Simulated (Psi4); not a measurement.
# GeF2 (SMILES [F][Ge][F]): SCAN/6-31G(d) (spherical functions, sweep point 3), part 2 of 2

Psi4 1.11. Earlier steps stand in the parts before.

## (3) The doublet anion, same level

Contents of job.py:

```python
import psi4

psi4.set_memory('1600 MB')
psi4.set_num_threads(1)
psi4.set_output_file('f2ge.out', False)

geom = psi4.geometry("""
-1 2
F     -0.675900    -1.101800    -0.497500
Ge     0.637500    -0.295200     0.320200
F      0.027600     1.332100     0.164100
units angstrom
symmetry c1
""")

options = {'basis': '6-31G*', 'reference': 'uks', 'puream': True, 'scf_type': 'pk', 'dft_radial_points': 99, 'dft_spherical_points': 590, 'maxiter': 150}
psi4.set_options(options)

e = psi4.energy("scan")
print('E =', round(e, 9))
for k, v in sorted(psi4.core.scalar_variables().items()):
    print(f'{k:45s} {v:18.10f}')
```

The run is started by

```
$ python job.py
```

f2ge.out:

```text
Psi4 1.11 release

   => Loading Basis Set <=

    Name: 6-31G*
    Role: ORBITAL
    Keyword: BASIS

         ---------------------------------------------------------
                                   SCF
                              UKS Reference
                        1 Threads,   1525 MiB Core
         ---------------------------------------------------------

  ==> Geometry <==

    Molecular point group: c1
    Full point group: Cs

    Geometry (in Angstrom), charge = -1, multiplicity = 2:

       Center              X                  Y                   Z               Mass
    ------------   -----------------  -----------------  -----------------  -----------------
         F           -1.179438767877    -0.950421019536     0.000000000000    18.998403162730
         GE           0.365695937142    -0.139979687084    -0.000000000000    73.921177761000
         F           -0.243453153324     1.495070127320     0.000000000000    18.998403162730

  Running in c1 symmetry.

  Rotational constants: A =      0.50496  B =      0.25883  C =      0.17112 [cm^-1]
  Rotational constants: A =  15138.21072  B =   7759.39511  C =   5129.94062 [MHz]
  Nuclear repulsion =  191.062717603408373

  Charge       = -1
  Multiplicity = 2
  Electrons    = 51
  Nalpha       = 26
  Nbeta        = 25

  ==> Algorithm <==

  SCF Algorithm Type is PK.
  DIIS enabled.
  MOM disabled.
  Fractional occupation disabled.
  Guess Type is SAD.
  Energy threshold   = 1.00e-06
  Density threshold  = 1.00e-06
  Integral threshold = 1.00e-12

  ==> Primary Basis <==

  Basis Set: 6-31G*
    Blend: 6-31G*
    Number of shells: 24
    Number of basis functions: 60
    Number of Cartesian functions: 65
    Spherical Harmonics?: true
    Max angular momentum: 2

  ==> DFT Potential <==

   => LibXC <=

    Version 7.1.2

   => Composite Functional: SCAN <=

    Deriv               =              1
    GGA                 =           TRUE
    Meta                =           TRUE

    Exchange Hybrid     =          FALSE
    MP2 Hybrid          =          FALSE

   => Exchange Functionals <=

    1.0000   XC_MGGA_X_SCAN

   => Correlation Functionals <=

    1.0000   XC_MGGA_C_SCAN

   => LibXC Density Thresholds  <==

    XC_MGGA_C_SCAN:  1.00E-15
    XC_MGGA_X_SCAN:  1.00E-15

   => Molecular Quadrature <=

    Radial Scheme          =       TREUTLER
    Pruning Scheme         =           NONE
    Nuclear Scheme         =       TREUTLER

    Blocking Scheme        =         OCTREE
    BS radius alpha        =              1
    Pruning alpha          =              1
    Radial Points          =             99
    Spherical Points       =            590
    Total Points           =         168528
    Total Blocks           =           1305
    Max Points             =            256
    Max Functions          =             59
    Weights Tolerance      =       1.00E-15

  ==> Integral Setup <==

  Using in-core PK algorithm.
   Calculation information:
      Number of atoms:                   3
      Number of AO shells:              24
      Number of primitives:             73
      Number of atomic orbitals:        65
      Number of basis functions:        60

      Integral cutoff                 1.00e-12
      Number of threads:                 1

  Performing in-core PK
  Using 3350730 doubles for integral storage.
  We computed 41351 shell quartets total.
  Whereas there are 45150 unique shell quartets.

  ==> DiskJK: Disk-Based J/K Matrices <==

    J tasked:                  Yes
    K tasked:                   No
    wK tasked:                  No
    Memory [MiB]:              576
    Schwarz Cutoff:          1E-12

  Cached 100.0% of DFT collocation blocks in 0.555 [GiB].

  Minimum eigenvalue in the overlap matrix is 4.2543533918E-02.
  Reciprocal condition number of the overlap matrix is 1.4355656736E-02.
    Using symmetric orthogonalization.

  ==> Pre-Iterations <==

  SCF Guess: Superposition of Atomic Densities via on-the-fly atomic UHF (no occupation information).

   -------------------------
    Irrep   Nso     Nmo
   -------------------------
     A         60      60
   -------------------------
    Total      60      60
   -------------------------

  ==> Iterations <==

                        Total Energy        Delta E     RMS |[F,P]|

   @UKS iter SAD: -2273.00439743484549   -2.27300e+03   0.00000e+00
   @UKS iter   1: -2275.16160533704533   -2.15721e+00   4.55876e-02 DIIS/ADIIS
   @UKS iter   2: -2271.78785843028209    3.37375e+00   9.23771e-02 DIIS/ADIIS
   @UKS iter   3: -2276.45864383470325   -4.67079e+00   1.41818e-02 DIIS/ADIIS
   @UKS iter   4: -2276.56441009584887   -1.05766e-01   1.81813e-03 DIIS/ADIIS
   @UKS iter   5: -2276.56667187157973   -2.26178e-03   7.82402e-04 DIIS/ADIIS
   @UKS iter   6: -2276.56733527142796   -6.63400e-04   6.81587e-05 DIIS
   @UKS iter   7: -2276.56734545446761   -1.01830e-05   1.15363e-05 DIIS
   @UKS iter   8: -2276.56734575174914   -2.97282e-07   2.03545e-06 DIIS
   @UKS iter   9: -2276.56734577560428   -2.38551e-08   7.21370e-07 DIIS
  Energy and wave function converged.

  ==> Post-Iterations <==

   Electrons on quadrature grid:
      Nalpha   =   26.0000004242 ; deviation = 4.242e-07
      Nbeta    =   25.0000004206 ; deviation = 4.206e-07
      Ntotal   =   51.0000008448 ; deviation = 8.448e-07

   @Spin Contamination Metric:   4.153438510E-03
   @S^2 Expected:                7.500000000E-01
   @S^2 Observed:                7.541534385E-01
   @S   Expected:                5.000000000E-01
   @S   Observed:                5.000000000E-01

    Orbital Energies [Eh]
    ---------------------

    Alpha Occupied:

       1A   -397.988111     2A    -49.404652     3A    -43.887197
       4A    -43.886907     5A    -43.886388     6A    -24.218203
       7A    -24.218182     8A     -5.939950     9A     -4.088678
      10A     -4.085078    11A     -4.084820    12A     -0.912738
      13A     -0.899376    14A     -0.876145    15A     -0.874908
      16A     -0.873445    17A     -0.846127    18A     -0.818259
      19A     -0.253876    20A     -0.159248    21A     -0.134657
      22A     -0.130529    23A     -0.106346    24A     -0.094931
      25A     -0.034703    26A      0.107794

    Alpha Virtual:

      27A      0.210831    28A      0.239186    29A      0.323941
      30A      0.365817    31A      0.453514    32A      0.462563
      33A      0.702777    34A      0.704865    35A      0.753622
      36A      0.782447    37A      0.979549    38A      1.486771
      39A      1.488513    40A      1.500010    41A      1.533135
      42A      1.576871    43A      1.581651    44A      1.950859
      45A      2.034970    46A      2.074633    47A      2.080159
      48A      2.083516    49A      2.094062    50A      2.094419
      51A      2.190160    52A      2.245407    53A      2.325060
      54A      2.643100    55A      2.699736    56A      3.569443
      57A      3.570037    58A      3.623771    59A      3.679028
      60A      3.824797

    Beta Occupied:

       1A   -397.987615     2A    -49.405015     3A    -43.886889
       4A    -43.886257     5A    -43.886071     6A    -24.216356
       7A    -24.216335     8A     -5.939891     9A     -4.088554
      10A     -4.084928    11A     -4.083742    12A     -0.910968
      13A     -0.896404    14A     -0.874388    15A     -0.873028
      16A     -0.870394    17A     -0.840265    18A     -0.815020
      19A     -0.241029    20A     -0.156398    21A     -0.127514
      22A     -0.119658    23A     -0.095473    24A     -0.092610
      25A     -0.017417

    Beta Virtual:

      26A      0.168919    27A      0.224562    28A      0.260802
      29A      0.352421    30A      0.414984    31A      0.466839
      32A      0.480153    33A      0.737833    34A      0.743649
      35A      0.764823    36A      0.818574    37A      0.984682
      38A      1.488761    39A      1.501721    40A      1.502639
      41A      1.549594    42A      1.579362    43A      1.584361
      44A      1.954525    45A      2.041914    46A      2.075819
      47A      2.085545    48A      2.088705    49A      2.099891
      50A      2.100657    51A      2.198033    52A      2.255124
      53A      2.329444    54A      2.652726    55A      2.709358
      56A      3.579783    57A      3.579856    58A      3.630666
      59A      3.686285    60A      3.827843

    Final Occupation by Irrep:
              A
    DOCC [    25 ]
    SOCC [     1 ]
    NA   [    26 ]
    NB   [    25 ]

  @UKS Final Energy: -2276.56734577560428

   => Energetics <=

    Nuclear Repulsion Energy =            191.0627176034083732
    One-Electron Energy =               -3567.6967340916694411
    Two-Electron Energy =                1200.4749904950715518
    DFT Exchange-Correlation Energy =    -100.4083197824143951
    Empirical Dispersion Energy =           0.0000000000000000
    VV10 Nonlocal Energy =                  0.0000000000000000
    Total Energy =                      -2276.5673457756042808

  UHF NO Occupations:
  HONO-2 :   24  A 1.9999429
  HONO-1 :   25  A 1.9981057
  HONO-0 :   26  A 1.0000000
  LUNO+0 :   27  A 0.0018943
  LUNO+1 :   28  A 0.0000571
  LUNO+2 :   29  A 0.0000344
  LUNO+3 :   30  A 0.0000308

Computation Completed

Properties will be evaluated at   0.000000,   0.000000,   0.000000 [a0]

Properties computed using the SCF density matrix

 Multipole Moments:

 ------------------------------------------------------------------------------------
     Multipole            Electronic (a.u.)      Nuclear  (a.u.)        Total (a.u.)
 ------------------------------------------------------------------------------------

 L = 1.  Multiply by 2.5417464519 to convert [e a0] to [Debye]
 Dipole X            :          2.1832523           -2.0857990            0.0974533
 Dipole Y            :         -0.8358711            0.7983941           -0.0374769
 Dipole Z            :         -0.0000000            0.0000000           -0.0000000
 Magnitude           :                                                    0.1044110

 ------------------------------------------------------------------------------------

	total time  =          6 seconds =       0.10 minutes
```

On the terminal:

```text
E = -2276.567345776
CURRENT ENERGY                                  -2276.5673457756
CURRENT REFERENCE ENERGY                        -2276.5673457756
DD SOLVATION ENERGY                                 0.0000000000
DFT FUNCTIONAL TOTAL ENERGY                     -2276.5673457756
DFT TOTAL ENERGY                                -2276.5673457756
DFT VV10 ENERGY                                     0.0000000000
DFT XC ENERGY                                    -100.4083197824
GRID ELECTRONS ALPHA                               26.0000004242
GRID ELECTRONS BETA                                25.0000004206
GRID ELECTRONS TOTAL                               51.0000008448
NUCLEAR REPULSION ENERGY                          191.0627176034
ONE-ELECTRON ENERGY                             -3567.6967340917
PCM POLARIZATION ENERGY                             0.0000000000
PE ENERGY                                           0.0000000000
SCF ITERATION ENERGY                            -2276.5673457756
SCF ITERATIONS                                      9.0000000000
SCF TOTAL ENERGY                                -2276.5673457756
TWO-ELECTRON ENERGY                              1200.4749904951
XC GRID RADIAL POINTS                              99.0000000000
XC GRID SPHERICAL POINTS                          590.0000000000
XC GRID TOTAL POINTS                           168528.0000000000
```

Run time: 7.2 s. Hardware: 1 thread of Intel Xeon 6975P-C (Granite Rapids), shared host; peak memory 0.82 GiB.

## (4) Summary of results

This closing draws on all 2 parts.

At SCAN/6-31G* (spherical functions, sweep point 3):

| quantity | value |
| --- | --- |
| singlet GeF2: total energy | -2276.56317 Eh |
| singlet GeF2: dipole moment | 2.01 D |
| singlet GeF2: HOMO energy | -7.77 eV |
| singlet GeF2: LUMO energy | -3.12 eV |
| singlet GeF2: HOMO–LUMO gap | 4.64 eV |
| doublet anion: total energy | -2276.56735 Eh |
| doublet anion: HOMO energy (highest over α and β) | 2.93 eV |
| doublet anion: LUMO energy (lowest over α and β) | 4.60 eV |
| doublet anion: ⟨S²⟩ | 0.754 |
| vertical electron affinity (to the doublet anion) | 0.114 eV |

**Reading.** At fixed nuclei the extra electron is bound by 0.11 eV (11.0 kJ/mol). The basis has no diffuse functions, so the error can be as large as this value. The HOMO (doublet anion) lies at positive energy, 2.93 eV, as semi-local functionals often give for anions; only total energies tell whether the electron is bound.
